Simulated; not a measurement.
# AsH3 (arsine) at CCSDT/STO-3G

Aim: the vertical singlet–triplet gap of AsH3 (arsine) at CCSDT/STO-3G, from 2 runs. 

The results are computed with an electronic-structure code.

29 further runs of the same task are left out: 1 that didn't finish, 28 set aside as unsound or not needed.

**Experimental background.**

The values below, all compiled in reference works, refer to gaseous AsH₃ unless AsD₃ is named. The equilibrium As–H distance from microwave and infrared spectroscopy is 1.511 Å, with an equilibrium H–As–H angle of 92.1° [7]; this geometry is the direct counterpart of an optimised structure. Other compiled distances are 152 pm [6] and 1.5192 ± 0.002 Å, the latter being the lower end of a reported range [5]. Other values for the angle are 91.8° [8] and 91.6° [9]. A rotational constant of 3.723 cm⁻¹ is also listed [15], but it is an old value and lies below the usual B₀, near 3.75 cm⁻¹. The dipole moment is given as 0.22 D [13], which agrees with the usual value, and as 0.20 D [14], which is slightly low. The ⁷⁵As quadrupole coupling constant e²Qq is −160.1 ± 0.4 MHz in AsH₃ and −165.9 ± 0.4 MHz in AsD₃ [13]. Both are old values, and later work on AsH₃ gives a magnitude larger by roughly 2 to 3 MHz, well outside the quoted uncertainty.

The fundamentals of AsH₃ are listed as ν₁ = 2116, ν₂ = 905, ν₃ = 2123 and ν₄ = 1003 cm⁻¹ [13]. A second set, from infrared and Raman spectra of the gas, has ν₁ = 2122, ν₂ = 906 and ν₄ = 1005 cm⁻¹ [12]. For ν₁ the lower value is the closer to modern work, while both values of ν₄ are a few cm⁻¹ too high. For AsD₃ the fundamentals are ν₁ = 1523, ν₂ = 660, ν₃ = 1529 and ν₄ = 714 cm⁻¹ [13]. Anharmonicity matters most for the stretches: harmonic frequencies should lie above the observed ones by roughly 90 cm⁻¹ in AsH₃ and by about half as much in AsD₃. Ultraviolet photoelectron spectroscopy gives two sets of energies for ionisation from the 2a₁ orbital, which leaves the ion in its ²A₁ state. The adiabatic values are 9.89 ± 0.01 and 10.06 ± 0.03 eV, and the vertical ones 10.51 ± 0.01 and 10.58 ± 0.02 eV [11]. The adiabatic pair thus differs by 0.17 eV, far more than the stated uncertainties. For the ²E ion state the adiabatic and vertical energies are 11.9 ± 0.1 and 12.9 ± 0.1 eV [11]. The ultraviolet absorption of the neutral molecule has a maximum at 183 nm [10]. The enthalpy of formation from the elements at 298 K is 15.88 kcal/mol [1], also given as 15.9 kcal/mol [2]; at 0 K it is 17.70 kcal/mol [3]. The standard molar entropy at 298.15 K is 222.78 J/(mol K) [4]. The dissociation energy of the H₂As–H bond is listed as 319.2 kJ/mol [10], which is best read as a bond enthalpy near room temperature. A static well depth would be higher by roughly 20 kJ/mol, mainly because zero-point energy is lost when the bond breaks.

Sources

[1] a printed reference work, on standard thermochemical properties of inorganic compounds
[2] a printed reference work, on standard thermodynamic properties of elements and inorganic compounds
[3] a printed reference work, on standard thermochemical data for arsenic and barium compounds
[4] a printed reference work, on thermodynamic functions of common elements and compounds
[5] a printed reference work, on bonding and structure of organoarsenic and organoantimony compounds
[6] a printed reference work, on bonding and hybridisation in main-group hydrides
[7] a printed reference work, on gas-phase structures of small inorganic molecules
[8] a printed reference work, on bond lengths and angles of gas-phase molecules
[9] a printed reference work, on XH stretching frequencies of simple hydrides
[10] a printed reference work, on structure and properties of AH3 type molecules
[11] a printed reference work, on ultraviolet photoelectron ionization energies of small molecules
[12] a printed reference work, on spectroscopy and analysis of organoarsenic and related compounds
[13] a printed reference work, on properties of arsenic, antimony and bismuth trihydrides
[14] a printed reference work, on dipole moments and liquid properties of inorganic substances
[15] a printed reference work, on rotational constants and geometries of four-atomic molecules

The runs below aren't set against these values.

### 1 The system as given

AsH3: 4 atoms, total charge 0, spin state singlet. SMILES: `[AsH3]`. Geometry: relaxed at PBE0-D4/def2-TZVP.

Bond lengths: As1–H2 1.522 Å, As1–H3 1.522 Å, As1–H4 1.522 Å. Angles: H2–As1–H3 92.0°, H2–As1–H4 92.0°, H3–As1–H4 92.0°.

### 2 A single-point energy at CCSDT/STO-3G

input.yaml

```yaml
crystal:
  periodic: [false, false, false]
  atoms:
    - {symbol: As, position_ang: [-0.215800, 0.487600, -0.346000]}
    - {symbol: H, position_ang: [0.349900, 0.630300, 1.059400]}
    - {symbol: H, position_ang: [-1.068000, -0.705500, 0.061100]}
    - {symbol: H, position_ang: [0.933900, -0.412500, -0.774500]}
basis:
  gaussian:
    orbitals: STO-3G
correlation:
  method: ccsdt
  frozen_orbitals: {As: 9, H: 0}
accuracy: high
scf:
  omitted_lower_state_checks: [cluster_reference, increment]
```

Run with:

```sh
dft run input.yaml --threads 1 --pin off --max-ram 2610MiB --events-out events.jsonl --progress --plain --runs-dir runs
```

What it wrote, shortened:

```text
Warning: RAYON_NUM_THREADS=1 ignored (pool sized by the plan → 1); use --threads N
Functional definition: HF
  name "HF"
[...]
262 factors; integrals over basis functions are off by at most 1.8e-8 eV
[...]
mean field -60164.59239043 eV, -2211.0079893230 hartree, gradient 1.3e-8 eV, S^2 0.000000; 0 other end points of the search recorded, 0 dependent functions left out
9 core orbitals not correlated: weight in the atoms' cores, before any rotation towards them, 1.000 or more for the frozen orbitals, at most 0.000 for the correlated occupied ones
reference -60164.59239043 eV, -2211.0079893230 hartree; 9, 9 occupied and 3, 3 virtual orbitals, 262 factors
second order -1.08061574 eV of doubles, -0.00000000 eV of singles
cycle   1  -1.43496831 eV  change   -3.5e-1 eV  update   5.2e-2
[...]
cycle  17  -1.64775842 eV  change   -1.0e-9 eV  update   1.6e-9
Total energy: -60166.24014885 eV, -2211.0685433281 hartree
Checks for a lower state left out: cluster_reference, increment
```

Run time: 0.22 s. Hardware: 1 thread of Intel Xeon Platinum 8488C (Sapphire Rapids), shared host.

### 3 The triplet, same level

in.yaml

```yaml
crystal:
  periodic: [false, false, false]
  atoms:
    - {symbol: As, position_ang: [-0.215800, 0.487600, -0.346000]}
    - {symbol: H, position_ang: [0.349900, 0.630300, 1.059400]}
    - {symbol: H, position_ang: [-1.068000, -0.705500, 0.061100]}
    - {symbol: H, position_ang: [0.933900, -0.412500, -0.774500]}
basis:
  gaussian: {orbitals: STO-3G}
magnetization: {spin_polarized: true, initial_magnetization: 2}
correlation: {method: ccsdt, frozen_orbitals: {As: 9, H: 0}}
accuracy: high
scf: {omitted_lower_state_checks: [cluster_reference, increment]}
```

Run with:

```sh
dft run in.yaml --threads 1 --pin off --max-ram 2610MiB --events-out events.jsonl --progress --plain --runs-dir runs
```

What it wrote, shortened:

```text
Warning: RAYON_NUM_THREADS=1 ignored (pool sized by the plan → 1); use --threads N
[... 2 set-up lines as earlier in the session ...]
[...]
262 factors; integrals over basis functions are off by at most 1.8e-8 eV
[...]
mean field -60155.88441524 eV, -2210.6879771372 hartree, gradient 2.4e-8 eV, S^2 2.013033; 7 other end points of the search recorded, 0 dependent functions left out
9 core orbitals not correlated: weight in the atoms' cores, before any rotation towards them, 1.000 or more for the frozen orbitals, at most 0.000 for the correlated occupied ones
reference -60155.88441524 eV, -2210.6879771372 hartree; 10, 8 occupied and 2, 4 virtual orbitals, 262 factors
second order -0.77276977 eV of doubles, -0.00000000 eV of singles
cycle   1  -1.06743938 eV  change   -2.9e-1 eV  update   5.5e-2
[...]
cycle  56  -1.39330101 eV  change  -8.4e-10 eV  update  7.7e-10
Total energy: -60157.27771625 eV, -2210.7391800047 hartree
Checks for a lower state left out: cluster_reference, increment
```

Run time: 0.84 s. Hardware: 1 thread of Intel Xeon Platinum 8488C (Sapphire Rapids), shared host.

### 4 Outcome

Level: CCSDT/STO-3G, 9 core orbitals frozen.

```
                                            quantity           value
                               singlet: total energy  -2211.06854 Eh
singlet: correlation energy (9 core orbitals frozen)       -60.6 mEh
                              singlet: T1 diagnostic           0.004
                               triplet: total energy  -2210.73918 Eh
triplet: correlation energy (9 core orbitals frozen)       -51.2 mEh
          triplet: ⟨S²⟩ of the reference determinant           2.013
                              triplet: T1 diagnostic           0.023
    vertical energy of the triplet above the singlet        8.962 eV
```

What this shows: At this shape the triplet lies 8.96 eV (865 kJ/mol) above the singlet. In a minimal basis such a difference can be off by several eV, whatever the method.
